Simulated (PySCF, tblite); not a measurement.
# GeH₃F: changes of charge

Wanted: changes of charge for GeH₃F (`[F][GeH3]`).

Programs: tblite 0.8.0 and PySCF 2.14.0, with routines of our own; each step states its level. All values are computed. Atoms count from 0.

**Experimental background.**

Vibrational spectroscopy of the gas gives all six fundamentals of this C₃ᵥ molecule, here as compiled values. The Ge–H stretches lie at 2120.6 cm⁻¹ (ν₁, a₁) and 2131.8 cm⁻¹ (ν₄, e) [1]. The GeH₃ deformations follow at 859.0 cm⁻¹ (ν₂, a₁) and 874.2 cm⁻¹ (ν₅, e), the Ge–F stretch at 689.1 cm⁻¹ (ν₃, a₁) and the GeH₃ rock at 642.5 cm⁻¹ (ν₆, e) [1]. These are observed fundamentals, so they include anharmonicity. It matters most for the Ge–H stretches, where harmonic wavenumbers lie higher by very roughly 70 cm⁻¹.

Microwave and infrared spectroscopy together give a Ge–F bond length of 1.732 Å in the gas, also a compiled value [2]. Zero-point motion generally makes a bond length derived from rotational constants slightly longer than the equilibrium one, here by perhaps a few thousandths of an ångström.

Photoelectron spectroscopy of the gas gives a compiled vertical ionisation energy of 12.3 eV for the 2e orbital [3]. The label counts valence orbitals only, since an all-electron numbering would also include e orbitals of the germanium core. The matching calculated quantity is the energy difference between cation and neutral molecule, both at the neutral geometry; an adiabatic value would also include the relaxation of the cation.

Sources

[1] a printed reference work, on vibrational frequencies of small polyatomic molecules
[2] a printed reference work, on gas-phase molecular structures, bond lengths and angles
[3] a printed reference work, on photoelectron ionization energies of small inorganic molecules

The runs below aren't set against these values.

## 1. The starting structure

5 atoms, charge 0, multiplicity 1; geometry from: start built from the parent or by distance geometry.

## 2. Geometry optimisation with GFN2-xTB

Job settings and geometry (Å):

```
{"job": {"kind": "relax", "xc": "GFN2-xTB", "basis": "xTB"}, "charge": 0, "multiplicity": 1}
F      1.684300    -0.396700     0.149600
Ge    -0.039100     0.023900    -0.050200
H     -0.177000     1.377900    -0.723600
H     -0.667500     0.122100     1.370000
H     -0.783400    -1.121600    -0.780200
```

On the command line:

```bash
> OMP_NUM_THREADS=1 python redox_run.py task.json out
```

This one command runs all jobs of the session in turn.

The program printed:

```text
step      E/eV     max force
  0    -223.60027    0.824
  1    -223.63242    0.768
  2    -223.70455    0.844
  3    -223.71921    0.452
  4    -223.73335    0.213
  5    -223.73868    0.314
  6    -223.74443    0.291
  7    -223.74852    0.135
  8    -223.74945    0.047
  9    -223.74956    0.013
 10    -223.74957    0.011
 11    -223.74958    0.011
 12    -223.74960    0.013
 13    -223.74962    0.017
 14    -223.74963    0.012
 15    -223.74964    0.004
```

Along the way:

| step | energy from step 0 (eV) | largest force (eV/Å) |
| --- | --- | --- |
| 0 | 0.0000 | 0.8241 |
| 1 | -0.0322 | 0.7679 |
| 2 | -0.1043 | 0.8438 |
| 3 | -0.1189 | 0.4516 |
| 4 | -0.1331 | 0.2133 |
| 5 | -0.1384 | 0.3144 |
| 6 | -0.1442 | 0.2915 |
| 7 | -0.1483 | 0.1348 |
| 8 | -0.1492 | 0.0471 |
| 9 | -0.1493 | 0.0132 |
| 10 | -0.1493 | 0.0114 |
| 11 | -0.1493 | 0.0110 |
| 12 | -0.1493 | 0.0127 |
| 13 | -0.1493 | 0.0173 |
| 14 | -0.1494 | 0.0122 |
| 15 | -0.1494 | 0.0045 |

Distances of close pairs at the start and the end, largest changes first:

| bond | before (Å) | after (Å) | change (Å) |
| --- | --- | --- | --- |
| Ge1–H3 | 1.556 | 1.493 | -0.063 |
| Ge1–H4 | 1.549 | 1.493 | -0.056 |
| F0–Ge1 | 1.785 | 1.735 | -0.051 |
| Ge1–H2 | 1.518 | 1.493 | -0.025 |

The next job starts from the end point, and lists it.

## 3. Harmonic vibrations with GFN2-xTB

Job settings and geometry (Å):

```
{"job": {"kind": "ir", "xc": "GFN2-xTB", "basis": "xTB"}, "charge": 0, "multiplicity": 1}
F      1.549388    -0.369316     0.129675
Ge    -0.131228     0.033587    -0.018942
H     -0.112323     1.339018    -0.743652
H     -0.595377     0.110636     1.398288
H     -0.693216    -1.108219    -0.799740
```

The program printed:

```text
mode    cm-1     km/mol
  1     498.6    149.53
  2     560.1     80.10
  3     560.3     80.37
  4     729.2    138.29
  5     783.3    195.50
  6     783.8    195.71
  7    1980.5     29.12
  8    2069.8    469.36
  9    2070.7    469.44
ZPE 60.030  H(298)-E 72.207  G(298)-E -3.993 kJ/mol  S 255.58 J/(mol K)
```

The strongest bands and the atoms that carry them (share of the mass-weighted mode):

| cm⁻¹ | km/mol | atoms |
| --- | --- | --- |
| 499 | 149.5 | F0 78 %, Ge1 22 % |
| 560 | 80.1 | H4 52 %, H2 33 % |
| 560 | 80.4 | H3 55 %, H2 28 % |
| 729 | 138.3 | H3 32 %, H2 32 %, H4 32 % |
| 783 | 195.5 | H2 57 %, H4 34 % |
| 784 | 195.7 | H3 58 %, H4 31 % |
| 2070 | 469.4 | H3 56 %, H2 41 % |
| 2071 | 469.4 | H4 65 %, H2 24 % |

## 4. Relaxing the molecule at PBE0-D3(BJ)/def2-SVP

Job settings and geometry (Å):

```
{"job": {"xc": "PBE0", "basis": "def2-SVP", "d3": "d3bj", "grid": 1, "kind": "geom"}, "charge": 0, "multiplicity": 1}
F      1.549388    -0.369316     0.129675
Ge    -0.131228     0.033587    -0.018942
H     -0.112323     1.339018    -0.743652
H     -0.595377     0.110636     1.398288
H     -0.693216    -1.108219    -0.799740
```

The program printed:

```text
step   0  E = -2177.96133203  max force = 0.014713
step   1  E = -2177.96402135  max force = 0.008125
step   2  E = -2177.96437767  max force = 0.005029
step   3  E = -2177.96440066  max force = 0.002703
step   4  E = -2177.96441481  max force = 0.000139
optimisation converged
```

It took 4.1 s on 1 thread of Arm Neoverse V2, shared host.

Step by step:

| step | energy from step 0 (eV) | largest force component (eV/Å) |
| --- | --- | --- |
| 0 | 0.0000 | 0.7566 |
| 1 | -0.0732 | 0.4178 |
| 2 | -0.0829 | 0.2586 |
| 3 | -0.0835 | 0.1390 |
| 4 | -0.0839 | 0.0071 |

Distances of close pairs at the start and the end, largest changes first:

| bond | before (Å) | after (Å) | change (Å) |
| --- | --- | --- | --- |
| Ge1–H4 | 1.493 | 1.536 | +0.043 |
| Ge1–H2 | 1.493 | 1.536 | +0.042 |
| Ge1–H3 | 1.493 | 1.536 | +0.042 |
| F0–Ge1 | 1.735 | 1.744 | +0.009 |

The next job starts from the end point, and lists it.

| at the end point | value |
| --- | --- |
| point group (found at 0.08 Å tolerance) | C3v |
| rotational constants (GHz, main isotopes) | 77.198, 9.889, 9.889 |
| dipole moment (D) | 2.11 |

## 5. Harmonic vibrations (GeH₃F): PBE0-D3(BJ)/def2-SVP

Job settings and geometry (Å):

```
{"job": {"xc": "PBE0", "basis": "def2-SVP", "d3": "d3bj", "grid": 2, "kind": "hessian"}, "charge": 0, "multiplicity": 1}
F      1.615983    -0.375834     0.116612
Ge    -0.077400     0.021478    -0.011967
H     -0.157253     1.366508    -0.748767
H     -0.618771     0.113409     1.422150
H     -0.735893    -1.115257    -0.807227
```

The program printed:

```text
coarse grid: 20136 points
cycle   1  E = -2177.8915344133  dE = -6.650e-01  |g| = 6.761e-01  |ddm| = 1.981e+00
cycle   2  E = -2177.7410093062  dE =  1.505e-01  |g| = 1.176e+00  |ddm| = 1.408e+00
cycle   3  E = -2177.9634196017  dE = -2.224e-01  |g| = 8.641e-02  |ddm| = 9.544e-01
cycle   4  E = -2177.9643277263  dE = -9.081e-04  |g| = 2.822e-02  |ddm| = 7.155e-02
cycle   5  E = -2177.9644140530  dE = -8.633e-05  |g| = 1.808e-03  |ddm| = 1.497e-02
cycle   6  E = -2177.9644147880  dE = -7.350e-07  |g| = 2.461e-04  |ddm| = 2.189e-03
final grid: 40760 points
cycle   7  E = -2177.9643576507  dE = -2.279e-08  |g| = 1.848e-04  |ddm| = 5.839e-04
cycle   8  E = -2177.9643576498  dE =  9.654e-10  |g| = 2.277e-04  |ddm| = 3.601e-04
cycle   9  E = -2177.9643576575  dE = -7.727e-09  |g| = 3.337e-05  |ddm| = 1.749e-04
cycle  10  E = -2177.9643576577  dE = -2.115e-10  |g| = 9.886e-06  |ddm| = 3.533e-05
cycle  11  E = -2177.9643576577  dE = -6.821e-12  |g| = 4.867e-07  |ddm| = 5.855e-06
converged SCF energy = -2177.9643576577

mode    cm-1
  1     648.6
  2     649.1
  3     714.9
  4     867.3
  5     867.5
  6     895.4
  7    2180.8
  8    2188.8
  9    2188.9
ZPE 66.998  H(298)-E 78.370  G(298)-E 3.252 kJ/mol  S 251.95 J/(mol K)
```

Run time: 13 s. Hardware: 1 thread of Arm Neoverse V2, shared host; peak memory 0.83 GiB.

Zero-point energy 67.00 kJ/mol (xTB gave 60.03).

## 6. Single point (GeH3F): wB97X-D3(BJ)/ma-def2-TZVP

Geometry: PBE0-D3(BJ)/def2-SVP.

Job settings and geometry (Å):

```
{"job": {"kind": "sp", "xc": "wB97X", "basis": "ma-def2-TZVP", "d3": "d3bj", "grid": 2}, "charge": 0, "multiplicity": 1}
F      1.615983    -0.375834     0.116612
Ge    -0.077400     0.021478    -0.011967
H     -0.157253     1.366508    -0.748767
H     -0.618771     0.113409     1.422150
H     -0.735893    -1.115257    -0.807227
```

The program printed:

```text
coarse grid: 20136 points
cycle   1  E = -2178.5937700239  dE = -7.457e-01  |g| = 8.455e-01  |ddm| = 1.544e+00
cycle   2  E = -2178.5625787174  dE =  3.119e-02  |g| = 1.049e+00  |ddm| = 7.973e-01
cycle   3  E = -2178.6824820676  dE = -1.199e-01  |g| = 6.538e-02  |ddm| = 3.974e-01
cycle   4  E = -2178.6829036897  dE = -4.216e-04  |g| = 3.142e-02  |ddm| = 4.018e-02
cycle   5  E = -2178.6830273869  dE = -1.237e-04  |g| = 3.413e-03  |ddm| = 1.590e-02
cycle   6  E = -2178.6830307365  dE = -3.350e-06  |g| = 6.244e-04  |ddm| = 4.469e-03
final grid: 40760 points
cycle   7  E = -2178.6830480192  dE = -1.284e-07  |g| = 5.402e-04  |ddm| = 9.372e-04
cycle   8  E = -2178.6830480107  dE =  8.493e-09  |g| = 6.315e-04  |ddm| = 4.395e-04
cycle   9  E = -2178.6830480628  dE = -5.213e-08  |g| = 2.892e-05  |ddm| = 2.338e-04
cycle  10  E = -2178.6830480631  dE = -2.669e-10  |g| = 2.049e-05  |ddm| = 4.068e-05
converged SCF energy = -2178.6830480631
```

Wall time 1.5 s (1 thread of Arm Neoverse V2, shared host).

## 7. Single point (GeH3F+ (doublet)): wB97X-D3(BJ)/ma-def2-TZVP

Geometry: PBE0-D3(BJ)/def2-SVP, that of another charge or spin state.

Job settings and geometry (Å):

```
{"job": {"kind": "sp", "xc": "wB97X", "basis": "ma-def2-TZVP", "d3": "d3bj", "grid": 2}, "charge": 1, "multiplicity": 2}
F      1.615983    -0.375834     0.116612
Ge    -0.077400     0.021478    -0.011967
H     -0.157253     1.366508    -0.748767
H     -0.618771     0.113409     1.422150
H     -0.735893    -1.115257    -0.807227
```

The program printed:

```text
final grid: 40760 points
cycle   1  E = -2178.2096487728  dE = -1.952e-02  |g| = 1.886e-01  |ddm| = 2.690e-01
cycle   2  E = -2178.2001349377  dE =  9.514e-03  |g| = 2.615e-01  |ddm| = 1.738e-01
cycle   3  E = -2178.2193574760  dE = -1.922e-02  |g| = 2.920e-02  |ddm| = 1.057e-01
cycle   4  E = -2178.2196100323  dE = -2.526e-04  |g| = 8.696e-03  |ddm| = 1.499e-02
cycle   5  E = -2178.2196630560  dE = -5.302e-05  |g| = 3.110e-03  |ddm| = 9.433e-03
cycle   6  E = -2178.2196794211  dE = -1.637e-05  |g| = 9.959e-04  |ddm| = 6.388e-03
cycle   7  E = -2178.2196815873  dE = -2.166e-06  |g| = 4.016e-04  |ddm| = 1.978e-03
cycle   8  E = -2178.2196824257  dE = -8.384e-07  |g| = 2.789e-04  |ddm| = 1.194e-03
cycle   9  E = -2178.2196828771  dE = -4.514e-07  |g| = 1.143e-04  |ddm| = 1.206e-03
cycle  10  E = -2178.2196829480  dE = -7.096e-08  |g| = 2.272e-05  |ddm| = 6.177e-04
cycle  11  E = -2178.2196829498  dE = -1.781e-09  |g| = 1.124e-05  |ddm| = 7.056e-05
converged SCF energy = -2178.2196829498
```

Run time: 2.9 s. Hardware: 1 thread of Arm Neoverse V2, shared host.

## 8. Optimising the geometry with GFN2-xTB

This step treats GeH3F+ (doublet), labelled `[F+][GeH3]` (the label fixes atoms and charge, not where charge and spin sit).

Job settings and geometry (Å):

```
{"job": {"kind": "relax", "xc": "GFN2-xTB", "basis": "xTB"}, "charge": 1, "multiplicity": 2}
F      1.632200    -0.382000     0.111300
Ge    -0.088100     0.030100    -0.035000
H     -0.139800     1.358900    -0.745600
H     -0.621300     0.128000     1.401500
H     -0.739100    -1.119100    -0.795900
```

The program printed:

```text
step      E/eV     max force
  0    -207.89885    0.982
  1    -207.92470    0.720
  2    -207.94884    0.443
  3    -207.95191    0.283
  4    -207.95938    0.221
  5    -207.96771    0.322
  6    -207.97131    0.257
  7    -207.97319    0.128
  8    -207.97423    0.100
  9    -207.97513    0.101
 10    -207.97575    0.065
 11    -207.97590    0.024
 12    -207.97594    0.021
 13    -207.97597    0.019
 14    -207.97601    0.029
 15    -207.97606    0.040
 16    -207.97615    0.052
 17    -207.97634    0.077
 18    -207.97678    0.125
 19    -207.97736    0.154
 20    -207.97827    0.123
 21    -207.97949    0.091
 22    -207.97968    0.074
 23    -207.98008    0.054
 24    -207.98062    0.088
 25    -207.98197    0.309
 26    -207.98398    0.243
 27    -207.99440    0.327
 28    -207.93968    1.273
 29    -208.00434    0.917
 30    -208.00550    0.665
 31    -208.02704    0.290
 32    -208.03341    0.273
 33    -208.03936    0.148
 34    -208.04052    0.082
 35    -208.04092    0.068
 36    -208.04118    0.074
 37    -208.04211    0.092
 38    -208.04311    0.085
 39    -208.04381    0.044
 40    -208.04399    0.017
 41    -208.04402    0.016
 42    -208.04403    0.016
 43    -208.04409    0.017
 44    -208.04418    0.023
 45    -208.04430    0.024
 46    -208.04439    0.014
 47    -208.04441    0.003
```

Relaxation path: (not every step is listed)

| step | energy from step 0 (eV) | largest force (eV/Å) |
| --- | --- | --- |
| 0 | 0.0000 | 0.9817 |
| 1 | -0.0258 | 0.7197 |
| 2 | -0.0500 | 0.4434 |
| 3 | -0.0531 | 0.2825 |
| 4 | -0.0605 | 0.2210 |
| 5 | -0.0689 | 0.3224 |
| 6 | -0.0725 | 0.2567 |
| 7 | -0.0743 | 0.1281 |
| 8 | -0.0754 | 0.0995 |
| 11 | -0.0770 | 0.0241 |
| 14 | -0.0772 | 0.0292 |
| 17 | -0.0775 | 0.0771 |
| 20 | -0.0794 | 0.1229 |
| 23 | -0.0812 | 0.0540 |
| 26 | -0.0851 | 0.2434 |
| 29 | -0.1055 | 0.9169 |
| 32 | -0.1346 | 0.2727 |
| 35 | -0.1421 | 0.0678 |
| 38 | -0.1443 | 0.0854 |
| 41 | -0.1452 | 0.0156 |
| 42 | -0.1452 | 0.0162 |
| 43 | -0.1452 | 0.0165 |
| 44 | -0.1453 | 0.0229 |
| 45 | -0.1454 | 0.0239 |
| 46 | -0.1455 | 0.0137 |
| 47 | -0.1456 | 0.0032 |

Distances of close pairs at the start and the end, largest changes first:

| bond | before (Å) | after (Å) | change (Å) |
| --- | --- | --- | --- |
| Ge1–H2 | 1.508 | 1.589 | +0.082 |
| F0–Ge1 | 1.775 | 1.705 | -0.070 |
| Ge1–H3 | 1.535 | 1.590 | +0.054 |
| Ge1–H4 | 1.524 | 1.505 | -0.020 |

The end geometry stands in the next job.

(Part 1 of 2 ends here.)
